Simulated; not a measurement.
# K (bcc): from the first guess to the electronic structure

Task: find the zero-pressure cell of K (bcc) and describe its electrons.

Computed with an electronic-structure code (DFT HSE06, scalar-relativistic, plane waves, PAW (the target; the first runs use scalar-relativistic PBE), unless a step's input says otherwise).

**What was measured.**

From a printed reference work, data compilation, for a bulk crystal of K at 293.15 K: lattice constant a 5.334 Å.

The runs below are set against these values where they give the same quantity.

## Step 1: Starting point

The structure is cubic, space group Im-3m (No. 229). Conventional cell: a = 5.230 Å, b = 5.230 Å, c = 5.230 Å, α = 90.00°, β = 90.00°, γ = 90.00°.

As a file:

```
CELL_PARAMETERS angstrom
-2.61500 2.61500 2.61500
2.61500 -2.61500 2.61500
2.61500 2.61500 -2.61500
ATOMIC_POSITIONS crystal
K 0.00000 0.00000 0.00000
```

## Step 2: At the starting volume (PBE, 6×6×6 mesh)

input.yaml

```yaml
crystal:
  lattice:
    - [-2.615, 2.615, 2.615]
    - [2.615, -2.615, 2.615]
    - [2.615, 2.615, -2.615]
  atoms:
    - { symbol: K, position: [0.0, 0.0, 0.0] }
basis:
  ecutwfc: 420
  ecutrho_ratio: 4
kpoints:
  mp_grid: { grid: [6, 6, 6] }
hamiltonian:
  xc: pbe
scf:
  occupations: { method: gaussian, width: 0.05 }
output:
  forces: true
  stress: true
  eigenvalues: true
```

Log, cut to the lines that bear on the results:

```text
Warning: RAYON_NUM_THREADS=4 ignored (pool sized by the plan → 4); use --threads N
[...]
Pseudopotentials: kind: paw
Pseudopotential: K, paw, valence charge 9, recommended cutoff 420 eV (normal), K.paw
Functional definition: PBE
[...]
Crystal: 1 atoms, lattice volume = 71.528 Å³
Basis set: ecut = 420 eV, 1433 PW (Γ), exchange–correlation on 64×64×64 points (8 copies of the dense FFT grid, shifted against one another)
Bands: 9, of which v1, the nominal top of the filled ones, is band 5 counted from 1 (4 counted from 0)
Symmetry: 48 space group operations
Space group: Im-3m (ITA 229), of the structure as read, at distance tolerance 4.2e-5 Å
k-points: 16 of 216
[...]
SCF iter   1: F=—  HF=-1537.762376 eV  |F-HF|=—  |Δ(HF+E_count)|=         —  Δρ=3.07e-4  dr2=3.57e-5  ethr=1.77e-3  ⟨swp⟩=5.4  Hψ=1072  notcnv=0
[...]
SCF iter   6: F=-1537.762290 eV  HF=-1537.762290 eV  |F-HF|=5.10e-9  |Δ(HF+E_count)|=   2.58e-7  Δρ=3.32e-6  dr2=6.66e-9  ethr=1.11e-9  ⟨swp⟩=3.8  Hψ=626  notcnv=0
[...]
SCF converged after 6 iterations
Free energy (F): -1537.762290 eV
[...]
E sigma→0 (E₀):  -1537.759195 eV
Entropy (-TS):   -0.006192 eV (-6.192 meV/atom)
Fermi energy:    1.903080 eV
[...]
--- Forces (eV/Å), atoms counted from 1 ---
  atom   1  K     -0.00000000     0.00000000     0.00000000
[...]
--- Stress (GPa, compression-positive) ---
        0.145286       0.000000       0.000000
       -0.000000       0.145286       0.000000
        0.000000      -0.000000       0.145286
  P = ⅓ Tr σ = 0.1453 GPa (1.453 kbar)
--- Band table (eV; the first three rows and the last of 16) ---
  k-point 0: bands = ["-30.2350", "-13.6834", "-13.6834", "-13.6834", "-0.3200", "6.1868", "6.1868", "6.1868", "7.1014"]
[...]
```

It took 0.53 s on 4 threads of an Arm CPU, shared host; peak memory 0.28 GiB.

This gives: volume 71.528 Å³/atom, pressure 0.15 GPa, a metal on this mesh.

## Step 3: Stepping to 71.814 Å³/atom (PBE, 6×6×6 mesh)

Changes to input.yaml since step 2:

```diff
@@ -2,5 +2,5 @@
   lattice:
-    - [-2.615, 2.615, 2.615]
-    - [2.615, -2.615, 2.615]
-    - [2.615, 2.615, -2.615]
+    - [-2.6184820281, 2.6184820281, 2.6184820281]
+    - [2.6184820281, -2.6184820281, 2.6184820281]
+    - [2.6184820281, 2.6184820281, -2.6184820281]
   atoms:
```

Log, cut to the lines that bear on the results:

```text
Warning: RAYON_NUM_THREADS=4 ignored (pool sized by the plan → 4); use --threads N
[...]
[... 3 set-up lines as earlier in the session ...]
[...]
Crystal: 1 atoms, lattice volume = 71.814 Å³
Basis set: ecut = 420 eV, 1433 PW (Γ), exchange–correlation on 64×64×64 points (8 copies of the dense FFT grid, shifted against one another)
Bands: 9, of which v1, the nominal top of the filled ones, is band 5 counted from 1 (4 counted from 0)
[... 2 set-up lines as earlier in the session ...]
k-points: 16 of 216
[...]
SCF iter   1: F=—  HF=-1537.762646 eV  |F-HF|=—  |Δ(HF+E_count)|=         —  Δρ=3.04e-4  dr2=3.83e-5  ethr=1.77e-3  ⟨swp⟩=5.4  Hψ=1064  notcnv=0
[...]
SCF iter   6: F=-1537.762536 eV  HF=-1537.762536 eV  |F-HF|=1.20e-9  |Δ(HF+E_count)|=   2.08e-8  Δρ=1.48e-6  dr2=1.35e-9  ethr=4.52e-10  ⟨swp⟩=3.5  Hψ=607  notcnv=0
[...]
SCF converged after 6 iterations
Free energy (F): -1537.762536 eV
[...]
E sigma→0 (E₀):  -1537.759440 eV
Entropy (-TS):   -0.006192 eV (-6.192 meV/atom)
Fermi energy:    1.886266 eV
[...]
--- Forces (eV/Å), atoms counted from 1 ---
  atom   1  K     -0.00000000     0.00000000     0.00000000
[...]
--- Stress (GPa, compression-positive) ---
        0.129197       0.000000       0.000000
        0.000000       0.129197      -0.000000
        0.000000      -0.000000       0.129197
  P = ⅓ Tr σ = 0.1292 GPa (1.292 kbar)
--- Band table (eV; the first three rows and the last of 16) ---
  k-point 0: bands = ["-30.2541", "-13.7028", "-13.7028", "-13.7028", "-0.3310", "6.1662", "6.1662", "6.1662", "7.0783"]
[...]
```

Run time: 0.85 s. Hardware: 4 threads of an Arm CPU, shared host; peak memory 0.28 GiB.

In short: volume 71.814 Å³/atom, pressure 0.13 GPa, a metal on this mesh.

## Step 4: Volume 74.369 Å³/atom (PBE, 6×6×6 mesh)

Changes to input.yaml since step 3:

```diff
@@ -2,5 +2,5 @@
   lattice:
-    - [-2.6184820281, 2.6184820281, 2.6184820281]
-    - [2.6184820281, -2.6184820281, 2.6184820281]
-    - [2.6184820281, 2.6184820281, -2.6184820281]
+    - [-2.6491728689, 2.6491728689, 2.6491728689]
+    - [2.6491728689, -2.6491728689, 2.6491728689]
+    - [2.6491728689, 2.6491728689, -2.6491728689]
   atoms:
```

Log, cut to the lines that bear on the results:

```text
Warning: RAYON_NUM_THREADS=4 ignored (pool sized by the plan → 4); use --threads N
[...]
[... 3 set-up lines as earlier in the session ...]
[...]
Crystal: 1 atoms, lattice volume = 74.369 Å³
Basis set: ecut = 420 eV, 1481 PW (Γ), exchange–correlation on 64×64×64 points (8 copies of the dense FFT grid, shifted against one another)
Bands: 9, of which v1, the nominal top of the filled ones, is band 5 counted from 1 (4 counted from 0)
[... 2 set-up lines as earlier in the session ...]
k-points: 16 of 216
[...]
SCF iter   1: F=—  HF=-1537.763565 eV  |F-HF|=—  |Δ(HF+E_count)|=         —  Δρ=3.25e-4  dr2=4.55e-5  ethr=1.77e-3  ⟨swp⟩=5.4  Hψ=1077  notcnv=0
[...]
SCF iter   6: F=-1537.763522 eV  HF=-1537.763522 eV  |F-HF|=1.95e-9  |Δ(HF+E_count)|=   1.66e-8  Δρ=1.91e-6  dr2=2.29e-9  ethr=4.12e-10  ⟨swp⟩=3.1  Hψ=575  notcnv=0
[...]
SCF converged after 6 iterations
Free energy (F): -1537.763522 eV
[...]
E sigma→0 (E₀):  -1537.760426 eV
Entropy (-TS):   -0.006192 eV (-6.192 meV/atom)
Fermi energy:    1.742186 eV
[...]
--- Forces (eV/Å), atoms counted from 1 ---
  atom   1  K     -0.00000000    -0.00000000     0.00000000
[...]
--- Stress (GPa, compression-positive) ---
       -0.001813       0.000000      -0.000000
       -0.000000      -0.001813      -0.000000
       -0.000000      -0.000000      -0.001813
  P = ⅓ Tr σ = -0.0018 GPa (-0.018 kbar)
--- Band table (eV; the first three rows and the last of 16) ---
  k-point 0: bands = ["-30.4185", "-13.8697", "-13.8697", "-13.8697", "-0.4247", "5.9883", "5.9883", "5.9883", "6.8794"]
[...]
```

Run time: 0.85 s. Hardware: 4 threads of an Arm CPU, shared host; peak memory 0.28 GiB.

This gives: volume 74.369 Å³/atom, pressure 0.00 GPa, metallic.

## Step 5: First run at HSE06

Changes to input.yaml since step 4:

```diff
@@ -13,3 +13,3 @@
 hamiltonian:
-  xc: pbe
+  xc: hse06
 scf:
```

Log, cut to the lines that bear on the results:

```text
Warning: output.stress: scf.convergence.dr2_threshold = 1e-7 eV (the SCF's general default) is looser than the 1e-10 eV advised for a printed stress (1e-10 eV for each atom of the cell: 1). What an SCF threshold leaves in a stress goes as its square root, and in the free energy as the [...]
Warning: output.stress: scf.exx.energy_threshold = 1e-6 eV is looser than the 1e-8 eV advised for a stress under a hybrid functional (1e-8 eV for each atom of the cell: 1). Every SCF of the exchange loop can meet its threshold on dr2 while the loop round them stops early: no threshold on [...]
Warning: RAYON_NUM_THREADS=4 ignored (pool sized by the plan → 4); use --threads N
[...]
[... 2 set-up lines as earlier in the session ...]
Functional definition: HSE06
[...]
Crystal: 1 atoms, lattice volume = 74.369 Å³
Basis set: ecut = 420 eV, 1481 PW (Γ), exchange–correlation on 64×64×64 points (8 copies of the dense FFT grid, shifted against one another)
Bands: 9, of which v1, the nominal top of the filled ones, is band 5 counted from 1 (4 counted from 0)
[... 1 set-up line as earlier in the session ...]
[...]
hybrid outer 1: dexx = +4.105e-4 eV, tail = 2.60e-6 eV
[...]
Frozen-core exchange: fock
[...]
SCF iter   2: F=-1538.634111 eV  HF=-1538.634111 eV  |F-HF|=4.62e-9  |Δ(HF+E_count)|=   6.20e-8  Δρ=3.68e-6  dr2=7.02e-9  ethr=1.54e-9  ⟨swp⟩=2.4  Hψ=225  notcnv=0  defer=1
[...]
hybrid outer 2: dexx = +8.063e-8 eV, tail = 1.73e-8 eV, Δε = 1.72e-3 eV (about 1.39e-4 eV left of the loop's levels)
hybrid SCF converged: 2 outer / 8 inner (+7 warm-up), last move |dexx| = 8.06e-8 eV, tail = 1.73e-8 eV
Stability not checked: this state was not tested for a lower state beside it, because the functional holds exact exchange (a hybrid, or Hartree-Fock), whose exchange loop this test does not read (fock_operator; see scf.lower_state_search)
Free energy (F): -1538.634111 eV
Frozen-core exchange: fock
[...]
E sigma→0 (E₀):  -1538.631016 eV
Entropy (-TS):   -0.006192 eV (-6.192 meV/atom)
Fermi energy:    1.784048 eV
[...]
--- Forces (eV/Å), atoms counted from 1 ---
  atom   1  K     -0.00000000    -0.00000000     0.00000000
[...]
--- Stress (GPa, compression-positive) ---
        0.093603      -0.000000       0.000000
       -0.000000       0.093603      -0.000000
       -0.000000       0.000000       0.093603
  P = ⅓ Tr σ = 0.0936 GPa (0.936 kbar)
--- Band table (eV; the first three rows and the last of 16) ---
  k-point 0: bands = ["-33.4005", "-15.4881", "-15.4881", "-15.4881", "-0.7591", "6.6565", "6.6565", "6.6565", "7.6090"]
[...]
```

Run time: 8.1 s. Hardware: 4 threads of an Arm CPU, shared host; peak memory 1 GiB.

This gives: volume 74.369 Å³/atom, pressure 0.09 GPa, metallic.

## Step 6: Stepping to 74.666 Å³/atom

Changes to input.yaml since step 5:

```diff
@@ -2,5 +2,5 @@
   lattice:
-    - [-2.6491728689, 2.6491728689, 2.6491728689]
-    - [2.6491728689, -2.6491728689, 2.6491728689]
-    - [2.6491728689, 2.6491728689, -2.6491728689]
+    - [-2.6527004002, 2.6527004002, 2.6527004002]
+    - [2.6527004002, -2.6527004002, 2.6527004002]
+    - [2.6527004002, 2.6527004002, -2.6527004002]
   atoms:
```

Log, cut to the lines that bear on the results:

```text
Warning: output.stress: scf.convergence.dr2_threshold = 1e-7 eV (the SCF's general default) is looser than the 1e-10 eV advised for a printed stress (1e-10 eV for each atom of the cell: 1). What an SCF threshold leaves in a stress goes as its square root, and in the free energy as the [...]
Warning: output.stress: scf.exx.energy_threshold = 1e-6 eV is looser than the 1e-8 eV advised for a stress under a hybrid functional (1e-8 eV for each atom of the cell: 1). Every SCF of the exchange loop can meet its threshold on dr2 while the loop round them stops early: no threshold on [...]
Warning: RAYON_NUM_THREADS=4 ignored (pool sized by the plan → 4); use --threads N
[...]
[... 3 set-up lines as earlier in the session ...]
[...]
Crystal: 1 atoms, lattice volume = 74.666 Å³
Basis set: ecut = 420 eV, 1481 PW (Γ), exchange–correlation on 64×64×64 points (8 copies of the dense FFT grid, shifted against one another)
Bands: 9, of which v1, the nominal top of the filled ones, is band 5 counted from 1 (4 counted from 0)
[... 1 set-up line as earlier in the session ...]
[...]
hybrid outer 1: dexx = +4.108e-4 eV, tail = 2.81e-6 eV
[...]
Frozen-core exchange: fock
[...]
SCF iter   2: F=-1538.634275 eV  HF=-1538.634275 eV  |F-HF|=4.48e-9  |Δ(HF+E_count)|=   5.87e-8  Δρ=3.62e-6  dr2=7.48e-9  ethr=1.55e-9  ⟨swp⟩=2.2  Hψ=222  notcnv=0
[...]
hybrid outer 2: dexx = +8.395e-8 eV, tail = 1.83e-8 eV, Δε = 1.00e-3 eV (about 8.32e-5 eV left of the loop's levels)
hybrid SCF converged: 2 outer / 7 inner (+6 warm-up), last move |dexx| = 8.39e-8 eV, tail = 1.83e-8 eV
Stability not checked: this state was not tested for a lower state beside it, because the functional holds exact exchange (a hybrid, or Hartree-Fock), whose exchange loop this test does not read (fock_operator; see scf.lower_state_search)
Free energy (F): -1538.634275 eV
Frozen-core exchange: fock
[...]
E sigma→0 (E₀):  -1538.631179 eV
Entropy (-TS):   -0.006192 eV (-6.192 meV/atom)
Fermi energy:    1.767819 eV
[...]
--- Forces (eV/Å), atoms counted from 1 ---
  atom   1  K     -0.00000000    -0.00000000    -0.00000000
[...]
--- Stress (GPa, compression-positive) ---
        0.078336      -0.000000      -0.000000
       -0.000000       0.078336      -0.000000
       -0.000000      -0.000000       0.078336
  P = ⅓ Tr σ = 0.0783 GPa (0.783 kbar)
--- Band table (eV; the first three rows and the last of 16) ---
  k-point 0: bands = ["-33.4191", "-15.5070", "-15.5070", "-15.5070", "-0.7684", "6.6353", "6.6353", "6.6353", "7.5853"]
[...]
```

Wall time 8.5 s (4 threads of an Arm CPU, shared host); peak memory 1 GiB.

In short: volume 74.666 Å³/atom, pressure 0.08 GPa, metallic.

## Step 7: Stepping to 76.304 Å³/atom

Changes to input.yaml since step 6:

```diff
@@ -2,5 +2,5 @@
   lattice:
-    - [-2.6527004002, 2.6527004002, 2.6527004002]
-    - [2.6527004002, -2.6527004002, 2.6527004002]
-    - [2.6527004002, 2.6527004002, -2.6527004002]
+    - [-2.6719514999, 2.6719514999, 2.6719514999]
+    - [2.6719514999, -2.6719514999, 2.6719514999]
+    - [2.6719514999, 2.6719514999, -2.6719514999]
   atoms:
```

Log, cut to the lines that bear on the results:

```text
Warning: output.stress: scf.convergence.dr2_threshold = 1e-7 eV (the SCF's general default) is looser than the 1e-10 eV advised for a printed stress (1e-10 eV for each atom of the cell: 1). What an SCF threshold leaves in a stress goes as its square root, and in the free energy as the [...]
Warning: output.stress: scf.exx.energy_threshold = 1e-6 eV is looser than the 1e-8 eV advised for a stress under a hybrid functional (1e-8 eV for each atom of the cell: 1). Every SCF of the exchange loop can meet its threshold on dr2 while the loop round them stops early: no threshold on [...]
Warning: RAYON_NUM_THREADS=4 ignored (pool sized by the plan → 4); use --threads N
[...]
[... 3 set-up lines as earlier in the session ...]
[...]
Crystal: 1 atoms, lattice volume = 76.304 Å³
Basis set: ecut = 420 eV, 1481 PW (Γ), exchange–correlation on 64×64×64 points (8 copies of the dense FFT grid, shifted against one another)
Bands: 9, of which v1, the nominal top of the filled ones, is band 5 counted from 1 (4 counted from 0)
[... 1 set-up line as earlier in the session ...]
[...]
hybrid outer 1: dexx = +4.120e-4 eV, tail = 2.94e-6 eV
[...]
Frozen-core exchange: fock
[...]
SCF iter   2: F=-1538.634688 eV  HF=-1538.634688 eV  |F-HF|=4.76e-9  |Δ(HF+E_count)|=   5.65e-8  Δρ=3.73e-6  dr2=7.85e-9  ethr=1.55e-9  ⟨swp⟩=2.4  Hψ=223  notcnv=0
[...]
hybrid outer 2: dexx = +8.680e-8 eV, tail = 1.89e-8 eV, Δε = 9.41e-4 eV (about 7.88e-5 eV left of the loop's levels)
hybrid SCF converged: 2 outer / 7 inner (+5 warm-up), last move |dexx| = 8.68e-8 eV, tail = 1.89e-8 eV
Stability not checked: this state was not tested for a lower state beside it, because the functional holds exact exchange (a hybrid, or Hartree-Fock), whose exchange loop this test does not read (fock_operator; see scf.lower_state_search)
Free energy (F): -1538.634688 eV
Frozen-core exchange: fock
[...]
E sigma→0 (E₀):  -1538.631592 eV
Entropy (-TS):   -0.006192 eV (-6.192 meV/atom)
Fermi energy:    1.680904 eV
[...]
--- Forces (eV/Å), atoms counted from 1 ---
  atom   1  K      0.00000000    -0.00000000     0.00000000
[...]
--- Stress (GPa, compression-positive) ---
        0.001176       0.000000       0.000000
       -0.000000       0.001176      -0.000000
       -0.000000      -0.000000       0.001176
  P = ⅓ Tr σ = 0.0012 GPa (0.012 kbar)
--- Band table (eV; the first three rows and the last of 16) ---
  k-point 0: bands = ["-33.5189", "-15.6084", "-15.6084", "-15.6084", "-0.8181", "6.5213", "6.5213", "6.5213", "7.4578"]
[...]
```

Wall time 8 s (4 threads of an Arm CPU, shared host); peak memory 1.1 GiB.

This gives: volume 76.304 Å³/atom, pressure 0.00 GPa, a metal on this mesh.

## Step 8: The volume search in one table

```csv
step,level,mesh,relaxed,volume (Å³/atom),pressure (GPa)
2,PBE,6×6×6,nothing,71.528,0.15
3,PBE,6×6×6,nothing,71.814,0.13
4,PBE,6×6×6,nothing,74.369,0.00
5,HSE06,6×6×6,nothing,74.369,0.09
6,HSE06,6×6×6,nothing,74.666,0.08
7,HSE06,6×6×6,nothing,76.304,0.00
```

How the cell compares, before and after:

| cell as typed | before | after | change |
| --- | --- | --- | --- |
| a (Å) | 4.529 | 4.628 | +2.2 % |
| b (Å) | 4.529 | 4.628 | +2.2 % |
| c (Å) | 4.529 | 4.628 | +2.2 % |
| volume (Å³/atom) | 71.528 | 76.304 | +6.7 % |
| shortest distance (Å) | 4.529 | 4.628 | +2.2 % |
| space group | Im-3m | Im-3m | same |

(Part 1 of 2 ends here.)
